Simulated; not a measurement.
# CF4 (tetrafluoromethane) at 6 levels

Aim: a comparison of 6 runs (HF/3-21G, BHLYP/aug-cc-pVDZ, BLYP/aug-cc-pVDZ, revPBE/aug-cc-pVDZ, RPA@PBE/aug-cc-pVDZ, CCSD(T)/aug-cc-pVDZ) of CF4 (tetrafluoromethane). 

Program for the calculation: unnamed code.

30 further runs of the same task are left out: 2 that didn't finish, 28 set aside as unsound or not needed.

**Experimental background.**

Reference works give the enthalpy of formation of the gas from the elements as −933.03 kJ/mol under standard conditions [1] and as −933.2 kJ/mol [2]; a compiled value for 0 K is −927.9 kJ/mol [3]. The last is the closest to a calculated reaction energy, but it still contains zero-point motion. That of the molecule amounts to roughly 45 kJ/mol and is offset only in part by that of the elements.

The mean static polarisability, from the dielectric constant, is compiled as 4.270 × 10⁻⁴⁰ C² m² J⁻¹ [5]. A compiled polarisability volume of 38.38 × 10⁻²⁵ cm³ [6] is the same quantity in other units, and the two agree. A dielectric measurement also takes in the vibrational polarisation, which is large for the strongly polar C–F bonds, so a purely electronic polarisability at fixed nuclei lies lower.

The compiled proton affinity is 529.3 kJ/mol [4]. X-ray photoelectron spectroscopy of the free molecule gave a C 1s binding energy of 301.8 ± 0.2 eV, a compiled value from work of 1970 [7].

Two values are less secure. The compiled F 1s binding energy, 695.0 ± 0.2 eV by the same technique [7], is an old one and lies somewhat below later determinations. The first ionisation energy is compiled as 16.0 eV [8], but CF₄⁺ dissociates promptly to CF₃⁺ and F, so this figure is unsuitable for comparison with an adiabatic energy.

Sources

[1] a printed reference work, on standard thermodynamic data of inorganic and organic substances
[2] a printed reference work, on thermochemical and physical properties of inorganic compounds
[3] a printed reference work, on standard thermodynamic properties of substances
[4] a printed reference work, on gas-phase proton affinities of small molecules
[5] a printed reference work, on molecular polarisabilities and hyperpolarisabilities of small molecules
[6] a printed reference work, on physical properties of adsorbate gases and vapors
[7] a printed reference work, on core-level binding energies of small gas molecules
[8] a printed reference work, on ionization and energy loss in detector gases

The runs below aren't set against these values.

## 1. The structure to begin with

The species is CF4 (5 atoms), meant as a singlet with charge 0. As SMILES, `FC(F)(F)F`. The C2–F4 distance was set to 1.713 Å, away from the relaxed value.

Bond lengths: F1–C2 1.318 Å, C2–F3 1.318 Å, C2–F5 1.318 Å. Angles: F1–C2–F3 109.5°, F1–C2–F5 109.5°, F3–C2–F5 109.5°. A long bond or contact: C2–F4 1.713 Å.

## 2. A single-point energy at HF/3-21G (run 1)

Input file run.yaml:

```yaml
crystal:
  periodic: [false, false, false]
  atoms:
    - symbol: F
      position_ang: [-0.707905, 0.256682, 1.276860]
    - symbol: C
      position_ang: [0.152195, 0.216682, 0.279060]
    - symbol: F
      position_ang: [1.299695, -0.269918, 0.707460]
    - symbol: F
      position_ang: [-0.464000, -0.786000, -0.966200]
    - symbol: F
      position_ang: [0.338795, 1.434382, -0.189340]
basis:
  gaussian:
    orbitals: 3-21G.json
hamiltonian:
  xc: hf
accuracy: high
output: {orbitals: {seedname: orbitals}}
```

The basis set 3-21G is read from a file made from the Basis Set Exchange's data (not shown).

On the command line:

```bash
$ dft run run.yaml --threads 1 --pin off --max-ram 3480MiB --events-out events.jsonl --progress --plain --runs-dir runs
```

Output:

```text
Warning: RAYON_NUM_THREADS=1 ignored (pool sized by the plan → 1); use --threads N
Functional definition: HF
  name "HF"
  exchange = exact_x
  correlation = 0
914 factors; integrals over basis functions are off by at most 3.4e-9 eV
mean field evaluation 1: about -11782.7048 eV, gradient 4.8e1 eV
mean field evaluation 2: about -11782.9535 eV, gradient 4.8e1 eV
mean field evaluation 4: about -11788.4861 eV, gradient 3.2e0 eV
mean field evaluation 8: about -11788.5513 eV, gradient 4.2e-1 eV
mean field evaluation 16: about -11788.5521 eV, gradient 7.3e-7 eV
mean field -11788.55206489 eV, -433.2212978170 hartree, gradient 2.3e-8 eV, S^2 0.000000; 0 other end points of the search recorded, 0 dependent functions left out
reference -11788.55206489 eV, -433.2212978170 hartree; 21, 21 occupied and 24, 24 virtual orbitals, 914 factors
Total energy: -11788.55206489 eV, -433.2212978170 hartree
```

Run time: 0.36 s. Hardware: 1 thread of Arm Neoverse V1, shared host; peak memory 0.092 GiB.

## 3. The energy at BHLYP/aug-cc-pVDZ (run 2)

Input file job.yaml:

```yaml
crystal:
  periodic: [false, false, false]
  atoms:
    - {symbol: F, position_ang: [-0.707905, 0.256682, 1.276860]}
    - {symbol: C, position_ang: [0.152195, 0.216682, 0.279060]}
    - {symbol: F, position_ang: [1.299695, -0.269918, 0.707460]}
    - {symbol: F, position_ang: [-0.464000, -0.786000, -0.966200]}
    - {symbol: F, position_ang: [0.338795, 1.434382, -0.189340]}
basis:
  gaussian:
    orbitals: aug-cc-pVDZ
accuracy: high
output:
  orbitals: {seedname: orbitals}
hamiltonian:
  xc: {name: BHLYP}
```

On the command line:

```bash
$ dft run job.yaml --threads 1 --pin off --max-ram 3480MiB --events-out events.jsonl --progress --plain --runs-dir runs
```

Output:

```text
Warning: RAYON_NUM_THREADS=1 ignored (pool sized by the plan → 1); use --threads N
Functional definition: BHLYP
  name "BHLYP"
  parameter a = 0.5
  exchange = (1 - a)*b88_x + a*exact_x
  correlation = lyp_c
2378 factors; integrals over basis functions are off by at most 2.7e-9 eV
mean field evaluation 1: about -11895.2474 eV, gradient 5.1e1 eV
mean field evaluation 2: about -11890.8882 eV, gradient 7.6e1 eV
mean field evaluation 4: about -11899.6609 eV, gradient 3.0e0 eV
mean field evaluation 8: about -11899.9725 eV, gradient 4.0e-1 eV
mean field evaluation 16: about -11899.9727 eV, gradient 4.7e-5 eV
mean field -11899.97273972 eV, -437.3159320937 hartree, gradient 8.9e-8 eV, S^2 0.000000; 0 other end points of the search recorded, 0 dependent functions left out
reference -11899.97276542 eV, -437.3159330378 hartree; 21, 21 occupied and 94, 94 virtual orbitals, 2378 factors
Total energy: -11899.97276542 eV, -437.3159330378 hartree
```

It took 14 s on 1 thread of Arm Neoverse V1, shared host; peak memory 0.41 GiB.

## 4. A single-point energy at BLYP/aug-cc-pVDZ (run 3)

Input file molecule.yaml:

```yaml
crystal:
  periodic: [false, false, false]
  atoms:
    - {symbol: F, position_ang: [-0.707905, 0.256682, 1.276860]}
    - {symbol: C, position_ang: [0.152195, 0.216682, 0.279060]}
    - {symbol: F, position_ang: [1.299695, -0.269918, 0.707460]}
    - {symbol: F, position_ang: [-0.464000, -0.786000, -0.966200]}
    - {symbol: F, position_ang: [0.338795, 1.434382, -0.189340]}
basis:
  gaussian: {orbitals: aug-cc-pVDZ}
hamiltonian: {xc: {name: BLYP}}
accuracy: high
output: {orbitals: {seedname: orbitals}}
```

On the command line:

```bash
$ dft run molecule.yaml --threads 1 --pin off --max-ram 3480MiB --events-out events.jsonl --progress --plain --runs-dir runs
```

Output:

```text
Warning: RAYON_NUM_THREADS=1 ignored (pool sized by the plan → 1); use --threads N
Functional definition: BLYP
  name "BLYP"
  parameter beta = 0.0042
  parameter a = 0.04918
  parameter b = 0.132
  parameter c = 0.2533
  parameter d = 0.349
  exchange = b88_x(beta = beta)
  correlation = lyp_c(a = a, b = b, c = c, d = d)
2378 factors; integrals over basis functions are off by at most 2.7e-9 eV
mean field evaluation 1: about -11900.4509 eV, gradient 5.0e1 eV
mean field evaluation 2: about -11878.5334 eV, gradient 1.3e2 eV
mean field evaluation 4: about -11904.0529 eV, gradient 6.7e0 eV
mean field evaluation 8: about -11904.1197 eV, gradient 4.1e-1 eV
mean field evaluation 16: about -11904.1201 eV, gradient 7.8e-6 eV
mean field -11904.12005052 eV, -437.4683429541 hartree, gradient 3.3e-8 eV, S^2 0.000000; 0 other end points of the search recorded, 0 dependent functions left out
reference -11904.12010145 eV, -437.4683448259 hartree; 21, 21 occupied and 94, 94 virtual orbitals, 2378 factors
Total energy: -11904.12010145 eV, -437.4683448259 hartree
```

It took 9 s on 1 thread of Arm Neoverse V1, shared host; peak memory 0.33 GiB.

Runs 4 to 5 aren't shown in full; the table further down has their settings and results.

## 5. A single-point energy at CCSD(T)/aug-cc-pVDZ (run 6)

Edit run.yaml of step 2 so:

```diff
@@ -15,6 +15,8 @@
   gaussian:
-    orbitals: 3-21G.json
-hamiltonian:
-  xc: hf
+    orbitals: aug-cc-pVDZ
 accuracy: high
-output: {orbitals: {seedname: orbitals}}
+correlation:
+  method: ccsd_t
+  frozen_orbitals: {C: 1, F: 1}
+scf:
+  omitted_lower_state_checks: [cluster_reference, increment]
```

On the command line:

```bash
$ dft run run.yaml --threads 1 --pin off --max-ram 3480MiB --events-out events.jsonl --progress --plain --runs-dir runs
```

Output, cut to the lines that bear on the results:

```text
Warning: RAYON_NUM_THREADS=1 ignored (pool sized by the plan → 1); use --threads N
Functional definition: HF
  name "HF"
[...]
2378 factors; integrals over basis functions are off by at most 2.7e-9 eV
[...]
mean field -11853.70238371 eV, -435.6155278733 hartree, gradient 6.9e-8 eV, S^2 0.000000; 0 other end points of the search recorded, 0 dependent functions left out
5 core orbitals not correlated: weight in the atoms' cores, before any rotation towards them, 1.000 or more for the frozen orbitals, at most 0.000 for the correlated occupied ones
reference -11853.70238371 eV, -435.6155278733 hartree; 16, 16 occupied and 94, 94 virtual orbitals, 2378 factors
second order -26.27715070 eV of doubles, -0.00000000 eV of singles
cycle   1  -25.58774351 eV  change    6.9e-1 eV  update   1.3e-1
[...]
cycle  20  -26.36890748 eV  change    1.3e-9 eV  update   1.2e-9
perturbative correction -0.79949880 eV, -0.0293810388 hartree
Total energy: -11880.87078998 eV, -436.6139483885 hartree
Checks for a lower state left out: cluster_reference, increment
```

Wall time 95 s (1 thread of Arm Neoverse V1, shared host); peak memory 1.2 GiB.

## 6. All runs side by side

```tsv
run	level	frozen core orbitals	energy (Eh)	HOMO energy (eV)	LUMO energy (eV)	HOMO–LUMO gap (eV)	wall time
1	HF/3-21G	–	-433.221298	-16.23	3.73	19.95	0.36 s
2	BHLYP/aug-cc-pVDZ	–	-437.315933	-13.84	-0.76	13.08	14 s
3	BLYP/aug-cc-pVDZ	–	-437.468345	-9.25	-3.16	6.09	9 s
4	revPBE/aug-cc-pVDZ	–	-437.365651	-9.19	-3.05	6.14	8.4 s
5	RPA@PBE/aug-cc-pVDZ	5	-436.957496	–	–	–	16 s
6	CCSD(T)/aug-cc-pVDZ	5	-436.613948	–	–	–	95 s
```

## 7. What came out

| quantity | value |
| --- | --- |
| run 6: total energy | -436.61395 Eh |
| run 6: correlation energy (5 core orbitals frozen) | -998.4 mEh |
| run 6: (T) correction | -29.38 mEh |
| run 6: T1 diagnostic | 0.016 |

What this shows: Over runs 1, 2, 3, 4 the HOMO–LUMO gap runs from 6.09 eV (BLYP/aug-cc-pVDZ) to 19.95 eV (HF/3-21G). The two ends differ in method and basis. Totals of different functionals can't be ranked against each other. All runs together took 2.4 min, the longest 95 s.
